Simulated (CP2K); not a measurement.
**PH (SMILES [PH]) at UPBE0/TZV2P-MOLOPT-PBE0-GTH (core potential)**

What is the energy change on altering one bond length of PH at UPBE0/TZV2P-MOLOPT-PBE0-GTH (core potential)? 

The calculation is run with CP2K 2026.2.

4 further runs of the same task are left out: 3 that didn't finish, 1 set aside as unsound or not needed.

**Experimental background.**

The values here are for the free PH radical in the gas phase and its deuterated form PD, all taken from reference works. For the X ³Σ⁻ ground state, an equilibrium P–H bond length of 1.422 Å is tabulated [2]. Rotational analysis of the emission bands of ³¹P²H gives r₀ = 1.429 Å in the same state and 1.461 Å in the excited A ³Π state [3], so the bond lengthens by 0.032 Å on excitation. The r₀ values are effective lengths for the lowest vibrational level and include zero-point motion, which makes them longer than the equilibrium length by roughly 0.01 Å.

The rotational constants B₀, from the electronic emission spectrum, are 8.412 cm⁻¹ (X ³Σ⁻) and 8.025 cm⁻¹ (A ³Π) for ³¹P¹H, and 4.363 and 4.175 cm⁻¹ for the same two states of ³¹P²H [3]. Deuteration nearly halves B₀ because it almost doubles the reduced mass, while the drop from X to A in both isotopologues reflects the longer bond of the excited state. These constants also refer to the lowest vibrational level, and so lie slightly below the equilibrium constants.

The harmonic frequency ωₑ of the ground state is tabulated as 2380 cm⁻¹ [2], but this is an old value, and later measurements give about 2365 cm⁻¹. The electron affinity of the neutral radical is 1.03 eV [1].

Sources

[1] a printed reference work, on molecular dipole moments, polarizabilities and electron affinities
[2] a printed reference work, on ab initio calculations of small molecule properties
[3] a printed reference work, on spectroscopic constants of diatomic molecules

This is context; the session makes no direct comparison.

### 1 The structure to begin with

PH has 2 atoms, charge 0, and is taken as a triplet. SMILES: `[PH]`. The shape is that of a PBE0-D4/def2-TZVP optimisation.

Bond lengths: P1–H2 1.428 Å.

### 2 The energy at UPBE0/TZV2P-MOLOPT-PBE0-GTH (core potential)

molecule.inp reads:

```
&GLOBAL
    PROJECT molecule
    RUN_TYPE ENERGY
    PRINT_LEVEL MEDIUM
&END GLOBAL
&FORCE_EVAL
    METHOD QUICKSTEP
    &DFT
        BASIS_SET_FILE_NAME BASIS_MOLOPT_UZH
        BASIS_SET_FILE_NAME BASIS_ADMM_UZH
        POTENTIAL_FILE_NAME POTENTIAL_UZH
        MULTIPLICITY 3
        UKS T
        &QS
            METHOD GPW
            EPS_DEFAULT 1.0E-10
        &END QS
        &MGRID
            CUTOFF 400
            REL_CUTOFF 50
            NGRIDS 4
        &END MGRID
        # no periodic images
        &POISSON
            PERIODIC NONE
            POISSON_SOLVER MULTIPOLE
        &END POISSON
        &SCF
            SCF_GUESS ATOMIC
            EPS_SCF 1.0E-06
            MAX_SCF 30
            &OT
                MINIMIZER DIIS
                PRECONDITIONER FULL_ALL
            &END OT
            &OUTER_SCF
                EPS_SCF 1.0E-06
                MAX_SCF 5
            &END OUTER_SCF
        &END SCF
        &XC
            &XC_FUNCTIONAL
                &PBE
                    SCALE_X 0.75
                    SCALE_C 1.0
                &END PBE
            &END XC_FUNCTIONAL
            &HF
                FRACTION 0.25
                &SCREENING
                    EPS_SCHWARZ 1.0E-09
                &END SCREENING
                &MEMORY
                    MAX_MEMORY 1050
                &END MEMORY
            &END HF
        &END XC
        &AUXILIARY_DENSITY_MATRIX_METHOD
            ADMM_TYPE ADMMS
            EXCH_CORRECTION_FUNC PBEX
        &END AUXILIARY_DENSITY_MATRIX_METHOD
        &PRINT
            &MOMENTS
                PERIODIC F
                REFERENCE COM
                MAX_MOMENT 1
            &END MOMENTS
            &MO_CUBES
                NLUMO 1
                NHOMO -1
                WRITE_CUBE F
            &END MO_CUBES
            &HIRSHFELD OFF
            &END HIRSHFELD
        &END PRINT
    &END DFT
    # atoms, cell and kinds
    &SUBSYS
        &CELL
            ABC 7 7 8.4
            PERIODIC NONE
        &END CELL
        &COORD
            P      3.500000     3.500000     3.485855
            H      3.500000     3.500000     4.914145
        &END COORD
        &KIND P
            BASIS_SET ORB TZV2P-MOLOPT-PBE0-GTH-q5
            BASIS_SET AUX_FIT admm-tzp-q5
            POTENTIAL GTH-PBE0-q5
        &END KIND
        &KIND H
            BASIS_SET ORB TZV2P-MOLOPT-PBE0-GTH-q1
            BASIS_SET AUX_FIT admm-tzp-q1
            POTENTIAL GTH-PBE0-q1
        &END KIND
    &END SUBSYS
&END FORCE_EVAL
```

Command:

```
OMP_NUM_THREADS=1 cp2k.psmp -i molecule.inp -o molecule.out
```

The program printed:

```text
CP2K| version string:                                       CP2K version 2026.2
[...]
 GLOBAL| Method name                                                        CP2K
[...]
 GLOBAL| Run type                                                         ENERGY
[...]
 DFT| Spin unrestricted (spin-polarized) Kohn-Sham calculation               UKS
 DFT| Multiplicity                                                             3
[...]
 DFT| Charge                                                                   0
[...]
 FUNCTIONAL| PBE:
 QS| Method:                                                                 GPW
[...]
 QS| Density cutoff [a.u.]:                                                200.0
[...]
 QS| Relative density cutoff [a.u.]:                                        25.0
[...]
                             - Atoms:                                          2
[...]
                             - Spherical basis functions:                     43
[...]
 Number of electrons:                                                          4
[...]
     1 OT DIIS     0.15E+00    3.1     0.08286556        -6.8051495440 -6.81E+00
[...]
    18 OT DIIS     0.15E+00    3.0     0.00000061        -7.1029038425 -6.19E-11
  *** SCF run converged in    18 steps ***
[...]
  Overlap energy of the core charge distribution:               0.00000000698025
  Self energy of the core charge distribution:                -18.53657850049911
  Core Hamiltonian energy:                                      3.97900677451945
  Hartree energy:                                               9.40728396383508
  Exchange-correlation energy:                                 -1.50292839234533
  Hartree-Fock Exchange energy:                                -0.44968769502235
  Total energy:                                                -7.10290384253201
[...]
                     Mulliken Population Analysis
 #  Atom  Element  Kind  Atomic population (alpha,beta) Net charge  Spin moment
       1     P        1         3.515287     1.486433    -0.001719     2.028854
       2     H        2         0.484713     0.513567     0.001719    -0.028854
 # Total charge and spin        4.000000     2.000000     0.000000     2.000000
[...]
  Dipole moment [Debye]
    X= -0.5114517E-05 Y=  0.3028600E-05 Z=  0.5667053E+00  Total=      0.5667053
[...]
 WARNING : did not converge in ot_eigensolver
 number of iterations          299  exceeded maximum
 current gradient / target gradient   2.3817591400821092E-004  /    1.0000000000000001E-005
[...]
 HOMO - LUMO gap [eV] :    6.337509
 ENERGY| Total FORCE_EVAL ( QS ) energy [hartree]             -7.102903842532014
[...]
```

It took 56 s on 1 thread of Arm Neoverse V1, shared host; peak memory 0.64 GiB.

### 3 The distorted shape

molecule.xyz reads:

```xyz
2

P      0.000000     0.000000    -0.228820
H      0.000000     0.000000     1.413680
```

job.inp reads:

```
&GLOBAL
    PROJECT_NAME job
    RUN_TYPE ENERGY
    PRINT_LEVEL MEDIUM
&END GLOBAL

&FORCE_EVAL
    METHOD QS
    &DFT
        BASIS_SET_FILE_NAME BASIS_MOLOPT_UZH
        BASIS_SET_FILE_NAME BASIS_ADMM_UZH
        POTENTIAL_FILE_NAME POTENTIAL_UZH
        MULTIPLICITY 3
        UKS T
        ! Quickstep
        &QS
            METHOD GPW
            EPS_DEFAULT 1.0E-10
        &END QS
        &MGRID
            CUTOFF 400
            REL_CUTOFF 50
            NGRIDS 4
        &END MGRID
        ! isolated system
        &POISSON
            PERIODIC NONE
            POISSON_SOLVER MULTIPOLE
        &END POISSON
        ! SCF settings
        &SCF
            SCF_GUESS ATOMIC
            EPS_SCF 1.0E-06
            MAX_SCF 50
            &OT
                MINIMIZER DIIS
                PRECONDITIONER FULL_ALL
            &END OT
            &OUTER_SCF
                EPS_SCF 1.0E-06
                MAX_SCF 10
            &END OUTER_SCF
        &END SCF
        ! functional
        &XC
            &XC_FUNCTIONAL
                &PBE
                    SCALE_X 0.75
                    SCALE_C 1.0
                &END PBE
            &END XC_FUNCTIONAL
            &HF
                FRACTION 0.25
                &SCREENING
                    EPS_SCHWARZ 1.0E-09
                &END SCREENING
                &MEMORY
                    MAX_MEMORY 1050
                &END MEMORY
            &END HF
        &END XC
        &AUXILIARY_DENSITY_MATRIX_METHOD
            ADMM_TYPE ADMMS
            EXCH_CORRECTION_FUNC PBEX
        &END AUXILIARY_DENSITY_MATRIX_METHOD
        ! extra output
        &PRINT
            &MOMENTS
                PERIODIC F
                REFERENCE COM
                MAX_MOMENT 1
            &END MOMENTS
            &MO_CUBES
                NLUMO 3
                NHOMO -1
                WRITE_CUBE F
            &END MO_CUBES
            &HIRSHFELD OFF
            &END HIRSHFELD
        &END PRINT
    &END DFT
    &SUBSYS
        &CELL
            ABC 7 7 8.6
            PERIODIC NONE
        &END CELL
        &TOPOLOGY
            COORD_FILE_NAME molecule.xyz
            COORD_FILE_FORMAT XYZ
            &CENTER_COORDINATES
            &END CENTER_COORDINATES
        &END TOPOLOGY
        &KIND P
            BASIS_SET ORB TZV2P-MOLOPT-PBE0-GTH-q5
            BASIS_SET AUX_FIT admm-tzp-q5
            POTENTIAL GTH-PBE0-q5
        &END KIND
        &KIND H
            BASIS_SET ORB TZV2P-MOLOPT-PBE0-GTH-q1
            BASIS_SET AUX_FIT admm-tzp-q1
            POTENTIAL GTH-PBE0-q1
        &END KIND
    &END SUBSYS
&END FORCE_EVAL
```

Command:

```
OMP_NUM_THREADS=1 cp2k.psmp -i job.inp > job.out 2>&1
```

The program printed, cut to the lines that bear on the results:

```text
CP2K| version string:                                       CP2K version 2026.2
[...]
 GLOBAL| Method name                                                        CP2K
[...]
 GLOBAL| Run type                                                         ENERGY
[...]
 DFT| Spin unrestricted (spin-polarized) Kohn-Sham calculation               UKS
 DFT| Multiplicity                                                             3
[...]
 DFT| Charge                                                                   0
[...]
 FUNCTIONAL| PBE:
 QS| Method:                                                                 GPW
[...]
 QS| Density cutoff [a.u.]:                                                200.0
[...]
 QS| Relative density cutoff [a.u.]:                                        25.0
[...]
                             - Atoms:                                          2
[...]
                             - Spherical basis functions:                     43
[...]
 Number of electrons:                                                          4
[...]
     1 OT DIIS     0.15E+00    3.1     0.06790915        -6.7729096326 -6.77E+00
[...]
    24 OT DIIS     0.15E+00    2.9     0.00000056        -7.0899796519 -8.19E-11
  *** SCF run converged in    24 steps ***
[...]
  Overlap energy of the core charge distribution:               0.00000000001962
  Self energy of the core charge distribution:                -18.53657850049911
  Core Hamiltonian energy:                                      3.85938526857748
  Hartree energy:                                               9.49196517747013
  Exchange-correlation energy:                                 -1.46808513359796
  Hartree-Fock Exchange energy:                                -0.43666646388903
  Total energy:                                                -7.08997965191886
[...]
                     Mulliken Population Analysis
 #  Atom  Element  Kind  Atomic population (alpha,beta) Net charge  Spin moment
       1     P        1         3.530828     1.478429    -0.009258     2.052399
       2     H        2         0.469172     0.521571     0.009258    -0.052399
 # Total charge and spin        4.000000     2.000000     0.000000     2.000000
[...]
  Dipole moment [Debye]
    X= -0.2236046E-05 Y=  0.2620141E-05 Z=  0.2964339E+00  Total=      0.2964339
[...]
 HOMO - LUMO gap [eV] :    6.088438
 ENERGY| Total FORCE_EVAL ( QS ) energy [hartree]             -7.089979651918864
[...]
```

Run time: 74 s. Hardware: 1 thread of Arm Neoverse V1, shared host; peak memory 0.64 GiB.

### 4 What came out

At UPBE0/TZV2P-MOLOPT-PBE0-GTH (core potential):

| quantity | value |
| --- | --- |
| first shape: total energy | -7.10290 Eh |
| first shape: dipole moment | 0.57 D |
| first shape: HOMO energy (highest over α and β) | -7.33 eV |
| first shape: LUMO energy (lowest over α and β) | -2.68 eV |
| first shape: ⟨S²⟩ | 2.011 |
| distorted shape: total energy | -7.08998 Eh |
| distorted shape: dipole moment | 0.30 D |
| distorted shape: HOMO energy (highest over α and β) | -7.37 eV |
| distorted shape: LUMO energy (lowest over α and β) | -2.72 eV |
| distorted shape: ⟨S²⟩ | 2.011 |
| energy change with the P1–H2 bond stretched from 1.428 to 1.643 Å | 0.352 eV |

What this shows: With the P1–H2 bond stretched from 1.428 to 1.643 Å the energy rises by 0.35 eV (8.1 kcal/mol).
